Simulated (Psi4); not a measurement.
**F2 (fluorine) at M06-L/pcseg-2 (sweep point 3)**

What is the vertical singlet–triplet gap of F2 (fluorine) at M06-L/pcseg-2 (sweep point 3)? 

The calculation is run with Psi4 1.11.

**Experimental background.**

The values below, for gaseous F₂ in its electronic ground state, are compiled in reference works and serve as a guide rather than as fine tests. The bond dissociation energy is given as 37.8 kcal/mol at 298 K [1], 156 kJ/mol [3] and 1.66 eV [2]. The last exceeds the usual zero-kelvin value of 1.60 eV by about the zero-point energy. A static calculation without spin–orbit coupling gives a well deeper than the zero-kelvin dissociation energy by about 0.09 eV: some 0.06 eV is zero-point energy, and 0.03 eV comes from the spin–orbit lowering of the two separated atoms. The dissociation enthalpy at 298 K lies about 0.04 eV above the zero-kelvin value.

The equilibrium bond length is 1.4119 Å from Raman spectroscopy [4], also listed as 1.41 Å [2]. An old value of 1.435 Å [5] is too long. The rotational constant, 0.89 cm⁻¹ [9], agrees with the shorter distance; the longer one would give about 0.86 cm⁻¹.

For the stretching vibration, the harmonic constant is 916.6 cm⁻¹ [2], and this is the number to set beside a harmonic calculation. An older value of 892 cm⁻¹ [8] lies near the observed fundamental, which anharmonicity places some 20 cm⁻¹ below the harmonic constant.

The first ionisation energy is 15.686 eV [2] or, rounded, 15.7 eV [6]; an old value of 15.83 eV [7] is high against the usual 15.7 eV. The electron affinity is 2.96 eV [10], an older value slightly below the usual 3.0–3.1 eV. It is to be compared with a calculation in which the anion is relaxed to its own, much longer bond length. The polarizability volume is 1.3 Å³ [11], a rounded older value.

Sources

[1] a printed reference work, on bond dissociation energies of gaseous molecules
[2] a printed reference work, on atomic polarizabilities and spectroscopic constants of diatomic molecules
[3] a printed reference work, on preparation and properties of halogen fluorides
[4] a printed reference work, on bond lengths and angles of gas-phase inorganic molecules
[5] a printed reference work, on semiempirical orbital calculations compared with observed diatomic molecules
[6] a printed reference work, on Hartree-Fock wave functions of diatomic molecules
[7] a printed reference work, on ionisation energies of atoms and small molecules
[8] a printed reference work, on real-space finite-difference calculations of diatomic molecules
[9] a printed reference work, on rotational energy levels and spectroscopy of linear molecules
[10] a printed reference work, on molecular dipole moments, polarizabilities and electron affinities
[11] a printed reference work, on intermolecular forces, dipole moments and molecular polarizabilities

This is context; the session makes no direct comparison.

### Step 1. Starting point

F2: 2 atoms, total charge 0, spin state singlet. SMILES: `FF`. Geometry: relaxed at PBE0-D4/def2-TZVP.

Bond lengths: F1–F2 1.376 Å.

### Step 2. The energy at M06-L/pcseg-2 (sweep point 3)

The input, job.py:

```python
import psi4

psi4.set_memory(1600000000)
psi4.set_num_threads(1)
psi4.set_output_file('f2.out', False)

mol = psi4.geometry("""
F     -0.583900     0.212400    -0.295000
F      0.583900    -0.212400     0.295000
symmetry c1
""")

psi4.set_options({
    'puream': True,
    'scf_type': 'pk',
    'dft_radial_points': 99,
    'dft_spherical_points': 590,
})

E, wfn = psi4.energy('m06-l/pcseg-2', return_wfn=True)
print(f'm06-l/pcseg-2 energy: {E:.10f} Eh')
```

Launch:

```sh
$ python job.py
```

f2.out:

```text
[...]
  Running in c1 symmetry.
[...]
  Nuclear repulsion =   31.159450748216873
[...]
  Multiplicity = 1
[...]
  Nalpha       = 9
  Nbeta        = 9
[...]
    Number of basis functions: 60
[...]
   @RKS iter   1:  -199.54811543381072   -2.34415e-01   3.26703e-03 DIIS/ADIIS
[...]
   @RKS iter   6:  -199.55676041873770   -8.93561e-09   2.17897e-07 DIIS
[...]
    Orbital Energies [Eh]
    ---------------------
    Doubly Occupied:
       1A    -24.593687     2A    -24.593687     3A     -1.323689
       4A     -1.067829     5A     -0.569477     6A     -0.490025
       7A     -0.490025     8A     -0.352324     9A     -0.352324
[...]
  @RKS Final Energy:  -199.55676041873770
   => Energetics <=
    Nuclear Repulsion Energy =             31.1594507482168730
    One-Electron Energy =                -340.3687142549956093
    Two-Electron Energy =                 130.4248383010400971
    DFT Exchange-Correlation Energy =     -20.7723352129990815
    Empirical Dispersion Energy =           0.0000000000000000
    VV10 Nonlocal Energy =                  0.0000000000000000
    Total Energy =                       -199.5567604187376958
[...]
 Multipole Moments:
 ------------------------------------------------------------------------------------
     Multipole            Electronic (a.u.)      Nuclear  (a.u.)        Total (a.u.)
 ------------------------------------------------------------------------------------
 L = 1.  Multiply by 2.5417464519 to convert [e a0] to [Debye]
 Dipole X            :         -0.0000000            0.0000000           -0.0000000
 Dipole Y            :         -0.0000000            0.0000000           -0.0000000
 Dipole Z            :          0.0000000            0.0000000            0.0000000
 Magnitude           :                                                    0.0000000
[...]
```

Standard output:

```text
m06-l/pcseg-2 energy: -199.5567604187 Eh
```

Run time: 3.6 s. Hardware: 1 thread of Intel Xeon 6975P-C (Granite Rapids), shared host; peak memory 0.7 GiB.

### Step 3. The triplet

The input, calc.py:

```python
import psi4

psi4.set_memory(1600000000)
psi4.set_num_threads(1)
psi4.set_output_file('f2.out', False)

geom = psi4.geometry("""
0 3
F     -0.583900     0.212400    -0.295000
F      0.583900    -0.212400     0.295000
symmetry c1
""")

psi4.set_options({
    'basis': 'pcseg-2',
    'reference': 'uks',
    'puream': True,
    'scf_type': 'pk',
    'dft_radial_points': 99,
    'dft_spherical_points': 590,
    'maxiter': 150,
})

E, wfn = psi4.energy("M06-L", return_wfn=True)
print(f'M06-L energy: {E:.10f} Eh')
```

Launch:

```sh
$ python calc.py
```

f2.out:

```text
[...]
  Running in c1 symmetry.
[...]
  Nuclear repulsion =   31.159450748216873
[...]
  Multiplicity = 3
[...]
  Nalpha       = 10
  Nbeta        = 8
[...]
    Number of basis functions: 60
[...]
   @UKS iter   1:  -199.41585260867976   -1.02152e-01   3.50676e-03 ADIIS/DIIS
[...]
   @UKS iter   7:  -199.43020525241056   -1.90232e-09   9.88913e-08 DIIS
[...]
   @S^2 Observed:                2.010108380E+00
[...]
    Orbital Energies [Eh]
    ---------------------
    Alpha Occupied:
       1A    -24.578045     2A    -24.578043     3A     -1.354936
       4A     -1.119722     5A     -0.604481     6A     -0.544628
       7A     -0.499940     8A     -0.415575     9A     -0.367312
      10A     -0.218270
    Alpha Virtual:
      11A      0.387256    12A      0.414805    13A      0.427887
      14A      0.440784    15A      0.530581    16A      0.532607
      17A      0.536434    18A      0.856333    19A      1.483515
      20A      1.512175    21A      1.634236    22A      1.634472
      23A      1.894294    24A      1.894333    25A      2.019444
[...]
  @UKS Final Energy:  -199.43020525241056
   => Energetics <=
    Nuclear Repulsion Energy =             31.1594507482168730
    One-Electron Energy =                -340.4474175625387602
    Two-Electron Energy =                 130.6895341400242501
    DFT Exchange-Correlation Energy =     -20.8317725781129397
    Empirical Dispersion Energy =           0.0000000000000000
    VV10 Nonlocal Energy =                  0.0000000000000000
    Total Energy =                       -199.4302052524105591
[...]
 Multipole Moments:
 ------------------------------------------------------------------------------------
     Multipole            Electronic (a.u.)      Nuclear  (a.u.)        Total (a.u.)
 ------------------------------------------------------------------------------------
 L = 1.  Multiply by 2.5417464519 to convert [e a0] to [Debye]
 Dipole X            :         -0.0000000            0.0000000           -0.0000000
 Dipole Y            :         -0.0000000            0.0000000           -0.0000000
 Dipole Z            :          0.0000000            0.0000000            0.0000000
 Magnitude           :                                                    0.0000000
[...]
```

Standard output:

```text
M06-L energy: -199.4302052524 Eh
```

It took 4.8 s on 1 thread of Intel Xeon 6975P-C (Granite Rapids), shared host; peak memory 0.7 GiB.

### Step 4. Results

At M06-L/pcseg-2 (sweep point 3):

| quantity | value |
| --- | --- |
| singlet: total energy | -199.55676 Eh |
| singlet: dipole moment | 0.00 D |
| singlet: HOMO energy | -9.59 eV |
| singlet: LUMO energy | -4.31 eV |
| singlet: HOMO–LUMO gap | 5.28 eV |
| triplet: total energy | -199.43021 Eh |
| triplet: dipole moment | 0.00 D |
| triplet: HOMO energy (highest over α and β) | -5.94 eV |
| triplet: ⟨S²⟩ | 2.010 |
| vertical energy of the triplet above the singlet | 3.444 eV |

At this shape the triplet lies 3.44 eV (332 kJ/mol) above the singlet.
